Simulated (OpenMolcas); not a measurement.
# A workflow on PH (SMILES [PH])

Wanted: a single-point energy (UHF/3-21G), then a single-point energy (CASSCF(4,4)/3-21G), then a single-point energy (CASPT2(4,4)/3-21G), then a single-point energy (SC-NEVPT2(4,4)/3-21G), then a single-point energy (MRCI(4,4)/3-21G) of PH. 

The calculation is run with OpenMolcas 26.06.

1 further run of the same task is left out (set aside as unsound or not needed).

**What is known from experiment.**

The values here are for the free PH radical in the gas phase and its deuterated form PD, all taken from reference works. For the X ³Σ⁻ ground state, an equilibrium P–H bond length of 1.422 Å is tabulated [2]. Rotational analysis of the emission bands of ³¹P²H gives r₀ = 1.429 Å in the same state and 1.461 Å in the excited A ³Π state [3], so the bond lengthens by 0.032 Å on excitation. The r₀ values are effective lengths for the lowest vibrational level and include zero-point motion, which makes them longer than the equilibrium length by roughly 0.01 Å.

The rotational constants B₀, from the electronic emission spectrum, are 8.412 cm⁻¹ (X ³Σ⁻) and 8.025 cm⁻¹ (A ³Π) for ³¹P¹H, and 4.363 and 4.175 cm⁻¹ for the same two states of ³¹P²H [3]. Deuteration nearly halves B₀ because it almost doubles the reduced mass, while the drop from X to A in both isotopologues reflects the longer bond of the excited state. These constants also refer to the lowest vibrational level, and so lie slightly below the equilibrium constants.

The harmonic frequency ωₑ of the ground state is tabulated as 2380 cm⁻¹ [2], but this is an old value, and later measurements give about 2365 cm⁻¹. The electron affinity of the neutral radical is 1.03 eV [1].

Sources

[1] a printed reference work, on molecular dipole moments, polarizabilities and electron affinities
[2] a printed reference work, on ab initio calculations of small molecule properties
[3] a printed reference work, on spectroscopic constants of diatomic molecules

This is context; the session makes no direct comparison.

## Step 1: The system as given

PH has 2 atoms, charge 0, and is taken as a triplet. SMILES: `[PH]`. The P1–H2 distance was set to 2.448 Å, away from the relaxed value.

## Step 2: A single-point energy at UHF/3-21G (run 1)

File step1.input:

```
&GATEWAY
 BasLib
 $CurrDir
 Coord
 2
 angstrom
 P        0.000000       0.000000      -1.049330
 H        0.000000       0.000000       1.399070
 Basis
 3-21G
 Group
 NoSym

&SEWARD

&SCF
 UHF
 Spin
 3
 Scramble
 0.25
 PrOrbitals
 1 1
```

The basis set 3-21G is read from a file made from the Basis Set Exchange's data (not shown).

The run is started by

```sh
$ export MOLCAS_MEM=1860
$ pymolcas step1.input > step1.log
```

Output:

```text
--- Start Module: gateway ---
[...]
--- Stop Module: gateway /rc=_RC_ALL_IS_WELL_ ---
--- Start Module: seward ---
[...]
      Basis functions           15
--- Stop Module: seward /rc=_RC_ALL_IS_WELL_ ---
--- Start Module: scf ---
[...]
       Convergence after  29 Iterations
[...]
::    Total SCF energy                               -339.4617741681
[...]
      Total spin, S                                     1.2298566797
[...]
      Total electronic charge=   16.000000
      Total            charge=   -0.000000
[...]
      Dipole Moment (debye):
      Origin of the operator (angstrom)=    0.0000    0.0000   -0.9722
                   X= -5.2039E-06               Y= -1.6079E-06               Z= -2.1747E-01           Total=  2.1747E-01
      Quadrupole Moment (debye*angstrom):
[...]
--- Stop Module: scf /rc=_RC_ALL_IS_WELL_ ---
[...]
```

It took 2.7 s on 1 thread of Intel Xeon Platinum 8259CL at 2.50GHz (Skylake/Cascade Lake), shared host; peak memory 0.37 GiB.

## Step 3: The energy at CASSCF(4,4)/3-21G (run 2)

File step2.input:

```
&GATEWAY
 BasLib=$CurrDir
 Coord
 2
 angstrom
 P        0.000000       0.000000      -1.049330
 H        0.000000       0.000000       1.399070
 Basis=3-21G
 Group=NoSym

&SEWARD

&RASSCF
 FileOrb=$CurrDir/step1.UnaOrb
 Spin=3
 Nactel=4 0 0
 Inactive=6
 Ras2=4
 OrbListing=Nothing
```

The basis set 3-21G is read from a file made from the Basis Set Exchange's data (not shown).

The run is started by

```sh
$ export MOLCAS_MEM=1860
$ pymolcas step2.input > step2.log
```

Output:

```text
--- Start Module: gateway ---
[...]
--- Stop Module: gateway /rc=_RC_ALL_IS_WELL_ ---
--- Start Module: seward ---
[...]
      Basis functions           15
--- Stop Module: seward /rc=_RC_ALL_IS_WELL_ ---
--- Start Module: rasscf ---
[...]
      Number of active orbitals                  4
[...]
      Spin quantum number                      1.0
[...]
      Active orbitals                            4
[...]
      Number of CSFs                            15
[...]
      Number of root(s) required                 1
[...]
      Convergence after  8 iterations
[...]
      printout of CI-coefficients larger than  0.05 for root  1
      energy=    -339.512742
      conf/sym  1111     Coeff  Weight
             1  2uu0  -0.86436 0.74712
             6  uduu  -0.23125 0.05348
             9  uudu   0.13351 0.01783
            10  uuud   0.18882 0.03565
            15  0uu2   0.38200 0.14593
      Natural orbitals and occupation numbers for root  1
      sym 1:   1.601190   1.000000   1.000000   0.398810
      ************************************************************************************************************************
      *                                                    Final results                                                     *
[...]
::    RASSCF root number  1 Total energy:   -339.51274170
[...]
      Total electronic charge=   16.000000
      Total            charge=   -0.000000
[...]
      Dipole Moment (debye):
      Origin of the operator (angstrom)=    0.0000    0.0000   -0.9722
                   X=  2.5672E-07               Y=  8.7593E-08               Z= -6.6120E-02           Total=  6.6120E-02
      Quadrupole Moment (debye*angstrom):
[...]
--- Stop Module: rasscf /rc=_RC_ALL_IS_WELL_ ---
[...]
```

It took 2.2 s on 1 thread of Intel Xeon Platinum 8259CL at 2.50GHz (Skylake/Cascade Lake), shared host; peak memory 0.37 GiB.

## Step 4: The energy at CASPT2(4,4)/3-21G (run 3)

File step3.input:

```
&GATEWAY
  BasLib=$CurrDir
  Coord
  2
  angstrom
  P        0.000000       0.000000      -1.049330
  H        0.000000       0.000000       1.399070
  Basis=3-21G
  Group=NoSym

&SEWARD

&RASSCF
  FileOrb=$CurrDir/step2.RasOrb
  Spin=3
  Nactel=4 0 0
  Inactive=6
  Ras2=4
  OrbListing=Nothing

&CASPT2
  Imaginary=0.1
  Frozen=5
```

The basis set 3-21G is read from a file made from the Basis Set Exchange's data (not shown).

The run is started by

```sh
$ export MOLCAS_MEM=1860
$ pymolcas step3.input > step3.log
```

Output:

```text
--- Start Module: gateway ---
[...]
--- Stop Module: gateway /rc=_RC_ALL_IS_WELL_ ---
[...]
      Basis functions           15
[...]
--- Start Module: rasscf ---
[...]
      Number of active orbitals                  4
[...]
      Spin quantum number                      1.0
[...]
      Active orbitals                            4
[...]
      Number of CSFs                            15
[...]
      Number of root(s) required                 1
[...]
      Convergence after  4 iterations
[...]
      printout of CI-coefficients larger than  0.05 for root  1
      energy=    -339.512742
      conf/sym  1111     Coeff  Weight
             1  2uu0  -0.86436 0.74712
             6  uduu  -0.23125 0.05348
             9  uudu   0.13351 0.01783
            10  uuud   0.18882 0.03565
            15  0uu2   0.38200 0.14593
      Natural orbitals and occupation numbers for root  1
      sym 1:   1.601190   1.000000   1.000000   0.398810
      ************************************************************************************************************************
      *                                                    Final results                                                     *
[...]
::    RASSCF root number  1 Total energy:   -339.51274170
[...]
      Total electronic charge=   16.000000
      Total            charge=   -0.000000
[...]
      Dipole Moment (debye):
      Origin of the operator (angstrom)=    0.0000    0.0000   -0.9722
                   X=  1.1683E-07               Y=  3.9861E-08               Z= -6.6120E-02           Total=  6.6120E-02
      Quadrupole Moment (debye*angstrom):
[...]
--- Stop Module: rasscf /rc=_RC_ALL_IS_WELL_ ---
--- Start Module: caspt2 ---
[...]
 ###    WARNING: User changed nr of frozen orbitals.                         ###
 ###############################################################################
[...]
      E2 (Variational):          -0.0156770516
      Total energy:            -339.5284187499
[...]
      Reference weight:           0.99190
[...]
::    CASPT2 Root  1     Total energy:   -339.52841875
[...]
--- Stop Module: caspt2 /rc=_RC_ALL_IS_WELL_ ---
[...]
```

Wall time 2.3 s (1 thread of Intel Xeon Platinum 8259CL at 2.50GHz (Skylake/Cascade Lake), shared host); peak memory 0.37 GiB.

## Step 5: The energy at SC-NEVPT2(4,4)/3-21G (run 4)

File step4.inp:

```
&gateway
  baslib=$CurrDir
  coord
  2
  angstrom
  P        0.000000       0.000000      -1.049330
  H        0.000000       0.000000       1.399070
  basis=3-21G
  group=NoSym

&seward

&rasscf
  fileorb=$CurrDir/step2.RasOrb
  spin=3
  nactel=4 0 0
  inactive=6
  ras2=4
  orblisting=Nothing

&caspt2
  sc-nevpt2
  frozen=5
```

The basis set 3-21G is read from a file made from the Basis Set Exchange's data (not shown).

The run is started by

```sh
$ export MOLCAS_MEM=1860
$ pymolcas step4.inp > step4.log
```

Output:

```text
--- Start Module: gateway ---
[...]
--- Stop Module: gateway /rc=_RC_ALL_IS_WELL_ ---
[...]
      Basis functions           15
[...]
--- Start Module: rasscf ---
[...]
      Number of active orbitals                  4
[...]
      Spin quantum number                      1.0
[...]
      Active orbitals                            4
[...]
      Number of CSFs                            15
[...]
      Number of root(s) required                 1
[...]
      Convergence after  4 iterations
[...]
      printout of CI-coefficients larger than  0.05 for root  1
      energy=    -339.512742
      conf/sym  1111     Coeff  Weight
             1  2uu0  -0.86436 0.74712
             6  uduu  -0.23125 0.05348
             9  uudu   0.13351 0.01783
            10  uuud   0.18882 0.03565
            15  0uu2   0.38200 0.14593
      Natural orbitals and occupation numbers for root  1
      sym 1:   1.601190   1.000000   1.000000   0.398810
      ************************************************************************************************************************
      *                                                    Final results                                                     *
[...]
::    RASSCF root number  1 Total energy:   -339.51274170
[...]
      Total electronic charge=   16.000000
      Total            charge=   -0.000000
[...]
      Dipole Moment (debye):
      Origin of the operator (angstrom)=    0.0000    0.0000   -0.9722
                   X=  1.1683E-07               Y=  3.9861E-08               Z= -6.6120E-02           Total=  6.6120E-02
      Quadrupole Moment (debye*angstrom):
[...]
--- Stop Module: rasscf /rc=_RC_ALL_IS_WELL_ ---
--- Start Module: caspt2 ---
[...]
 ###    WARNING: User changed nr of frozen orbitals.                         ###
 ###############################################################################
[...]
      E2 (Variational):          -0.0143934407
[...]
      E2 (Variational):          -0.0143794807
      Total energy:            -339.5271211790
[...]
      Reference weight:           0.99335
[...]
::    SC-NEVPT2 Root  1     Total energy:   -339.52712118
[...]
--- Stop Module: caspt2 /rc=_RC_ALL_IS_WELL_ ---
[...]
```

It took 2.4 s on 1 thread of Intel Xeon Platinum 8259CL at 2.50GHz (Skylake/Cascade Lake), shared host; peak memory 0.37 GiB.

## Step 6: A single-point energy at MRCI(4,4)/3-21G (run 5)

File step5.input:

```
* HP MRCI
&GATEWAY
BasLib = $CurrDir
Coord
2
angstrom
P        0.000000       0.000000      -1.049330
H        0.000000       0.000000       1.399070
Basis = 3-21G
Group = NoSym
&SEWARD
&RASSCF
FileOrb = $CurrDir/step2.RasOrb
Spin = 3
Nactel = 4 0 0
Inactive = 6
Ras2 = 4
OrbListing = Nothing
&MOTRA
LumOrb
Frozen = 5
&GUGA
Electrons = 6
Spin = 3
Inactive = 1
Active = 4
CIAll = 1
&MRCI
SDCI
```

The basis set 3-21G is read from a file made from the Basis Set Exchange's data (not shown).

The run is started by

```sh
$ export MOLCAS_MEM=1860
$ pymolcas step5.input > step5.log
```

Output:

```text
--- Start Module: gateway ---
[...]
--- Stop Module: gateway /rc=_RC_ALL_IS_WELL_ ---
[...]
      Basis functions           15
[...]
      Number of active orbitals                  4
[...]
      Spin quantum number                      1.0
[...]
      Active orbitals                            4
[...]
      Number of CSFs                            15
[...]
      Number of root(s) required                 1
[...]
      Convergence after  4 iterations
[...]
      printout of CI-coefficients larger than  0.05 for root  1
      energy=    -339.512742
      conf/sym  1111     Coeff  Weight
             1  2uu0  -0.86436 0.74712
             6  uduu  -0.23125 0.05348
             9  uudu   0.13351 0.01783
            10  uuud   0.18882 0.03565
            15  0uu2   0.38200 0.14593
      Natural orbitals and occupation numbers for root  1
      sym 1:   1.601190   1.000000   1.000000   0.398810
      ************************************************************************************************************************
      *                                                    Final results                                                     *
[...]
::    RASSCF root number  1 Total energy:   -339.51274170
[...]
      Dipole Moment (debye):
      Origin of the operator (angstrom)=    0.0000    0.0000   -0.9722
                   X=  1.1683E-07               Y=  3.9861E-08               Z= -6.6120E-02           Total=  6.6120E-02
      Quadrupole Moment (debye*angstrom):
[...]
      *** WARNING: Default frozen orbitals is overwritten by user input.
      *** Default values:   5
[...]
--- Start Module: guga ---
[...]
--- Stop Module: guga /rc=_RC_ALL_IS_WELL_ ---
--- Start Module: mrci ---
[...]
       (But an ACPF correction will be computed)
       USE THE DEFAULT ACPF G-VALUE GFAC=  0.33333333333333331
[...]
                      CI ENERGY:  -339.53277510
[...]
                ACPF CORRECTION:    -0.00017669
[...]
      Total electronic charge=   16.000000
      Total            charge=   -0.000000
[...]
     ACPF CORRECTION:     -0.00017669
[...]
  CI State   1     Total energy:   -339.53277510     QDav:     -0.00026620     QACPF:     -0.00017669
[...]
--- Stop Module: mrci /rc=_RC_ALL_IS_WELL_ ---
[...]
```

Run time: 2.7 s. Hardware: 1 thread of Intel Xeon Platinum 8259CL at 2.50GHz (Skylake/Cascade Lake), shared host; peak memory 0.37 GiB.

## Step 7: Outcome

| quantity | value |
| --- | --- |
| run 1, UHF/3-21G: total energy | -339.46177 Eh |
| run 1, UHF/3-21G: dipole moment | 0.22 D |
| run 1, UHF/3-21G: HOMO energy (highest over α and β) | -9.44 eV |
| run 1, UHF/3-21G: LUMO energy (lowest over α and β) | 0.78 eV |
| run 1, UHF/3-21G: ⟨S²⟩ | 2.742 |
| run 2, CASSCF(4,4)/3-21G: total energy | -339.51274 Eh |
| run 2, CASSCF(4,4)/3-21G: dipole moment (CASSCF density) | 0.07 D |
| run 3, CASPT2(4,4)/3-21G: total energy | -339.52842 Eh |
| run 3, CASPT2(4,4)/3-21G: dipole moment (CASSCF density) | 0.07 D |
| run 4, SC-NEVPT2(4,4)/3-21G: total energy | -339.52712 Eh |
| run 4, SC-NEVPT2(4,4)/3-21G: dipole moment (CASSCF density) | 0.07 D |
| run 5, MRCI(4,4)/3-21G: total energy | -339.53278 Eh |
| run 5, MRCI(4,4)/3-21G: dipole moment (CASSCF density) | 0.07 D |

What this shows: ⟨S²⟩ (run 1, UHF/3-21G) is 2.74 where a pure triplet has 2.00: the reference is spin-contaminated. The run (run 1, UHF/3-21G) may have ended on a state above the lowest.
